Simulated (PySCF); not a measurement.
**SrF (SMILES [F][Sr]): USVWN5/STO-6G**

What is the vertical ionisation energy of SrF at USVWN5/STO-6G? Input form: a Python script.

Program for the calculation: PySCF 2.14.0.

10 further runs of the same task are left out: 10 set aside as unsound or not needed.

**What is known from experiment.**

Strontium monofluoride, SrF: experimental values for the molecule

Q: How long is the bond?
A: A reference work gives an equilibrium Sr–F distance of 2.0754 Å for the free radical, from ultraviolet spectroscopy [4]. As an equilibrium distance, it compares directly with the minimum of a calculated potential curve.

Q: How strongly is the molecule bound?
A: The compiled energy for separating SrF into Sr and F atoms is 127 kcal/mol, from thermochemistry [5]. If this is a 0 K value, a static calculation without spin-orbit coupling should lie higher, by roughly 0.7 kcal/mol for zero-point vibration and 0.4 kcal/mol for the spin-orbit lowering of the fluorine atom.

Q: What is its enthalpy of formation?
A: The compiled value for the gas is −288.7 kJ/mol, relative to the elements in their standard states [1], that is, strontium metal and F₂ gas rather than free atoms.

Q: What are the g values of the ²Σ ground state?
A: ESR at 4 K on SrF trapped in a solid neon matrix gave g∥ = 2.0020 and g⊥ = 1.9970 [3]. Another reference work lists the same values as shifts from 2, (20 ± 5) × 10⁻⁴ and (−30 ± 5) × 10⁻⁴ [2]. Calculated shifts are often taken from the free-electron value instead, which is about 0.0023 above 2.

Q: What is the ⁸⁷Sr hyperfine coupling?
A: The same neon-matrix work gave A∥ = 591 MHz and A⊥ = 570 MHz [3]. These are magnitudes; the negative nuclear moment of ⁸⁷Sr makes the calculated constants negative.

Sources

[1] a printed reference work, on thermodynamic data of strontium and its compounds
[2] a printed reference work, on relativistic calculation of molecular electronic g-tensors
[3] a printed reference work, on ESR of matrix-isolated diatomic metal fluoride radicals
[4] a printed reference work, on gas-phase molecular structures of inorganic molecules
[5] a printed reference work, on bond energies and atomization of binary compounds

This is context; the session makes no direct comparison.

## Step 1: The structure to begin with

SrF has 2 atoms, charge 0, and is taken as a doublet. SMILES: `[F][Sr]`. The coordinates come from a PBE0-D4/def2-TZVP relaxation.

Bond lengths: F1–Sr2 2.082 Å.

## Step 2: The energy at USVWN5/STO-6G

Input file input.py:

```python
# SrF
from pyscf import gto, dft

mol = gto.Mole()
mol.atom = '''
F      0.000000     0.000000    -0.131015
Sr     0.000000     0.000000     3.802790
'''
mol.max_memory = 1860
mol.unit = 'bohr'
mol.spin = 1
mol.basis = 'sto-6g'
mol.charge = 0
mol.verbose = 3
mol.build()

mf = dft.UKS(mol, xc='svwn')
mf.grids.level = 5
mf.conv_tol = 1e-10
mf.kernel()
if not mf.converged:
    mf = mf.newton().run(mf.mo_coeff, mf.mo_occ)

energy = mf.e_tot
print('Final energy', energy)
```

Started as:

```sh
$ OMP_NUM_THREADS=1 python input.py
```

The program printed:

```text
converged SCF energy = -3212.6984452832  <S^2> = 0.7510035  2S+1 = 2.0010033
Final energy -3212.6984452831966
```

Run time: 3.3 s. Hardware: 1 thread of Arm Neoverse V1, shared host; peak memory 0.15 GiB.

## Step 3: The singlet cation, same level

Input file job.py:

```python
from pyscf import gto, dft

system = gto.Mole()
system.atom = 'F 0.000000 0.000000 -0.069330; Sr -0.000000 -0.000000 2.012350'
system.charge = 1
system.basis = 'sto-6g'
system.verbose = 3
system.max_memory = 1860
system.build()

calc0 = dft.RKS(system)
calc0.xc = 'svwn'
calc0.conv_tol = 1e-10
calc0.grids.level = 5
calc0.kernel()
if not calc0.converged:
    calc0 = calc0.newton().run(calc0.mo_coeff, calc0.mo_occ)

e_tot = calc0.e_tot
print(f'total energy: {e_tot:.8f} hartree')
```

Started as:

```sh
$ OMP_NUM_THREADS=1 python job.py
```

The program printed:

```text
converged SCF energy = -3212.61552381706
total energy: -3212.61552382 hartree
```

Run time: 2.6 s. Hardware: 1 thread of Arm Neoverse V1, shared host; peak memory 0.15 GiB.

## Step 4: Summary of results

At USVWN5/STO-6G:

```
                                                    quantity           value
                                   doublet SrF: total energy  -3212.69845 Eh
                                  doublet SrF: dipole moment          2.01 D
                                           doublet SrF: ⟨S²⟩           0.751
                                singlet cation: total energy  -3212.61552 Eh
                                 singlet cation: HOMO energy        -6.80 eV
                                 singlet cation: LUMO energy        -5.52 eV
                               singlet cation: HOMO–LUMO gap         1.27 eV
vertical ionisation energy (to the singlet cation), in doubt        2.256 eV
```

Removing an electron at fixed nuclei costs 2.26 eV (52 kcal/mol). Only the singlet of the ionised species was computed; a triplet could lie lower. In a minimal basis such a difference can be off by several eV, whatever the method. Relativity is left out (doublet SrF) although the molecule holds a heavy atom. Relativity is left out (singlet cation) although the molecule holds a heavy atom.
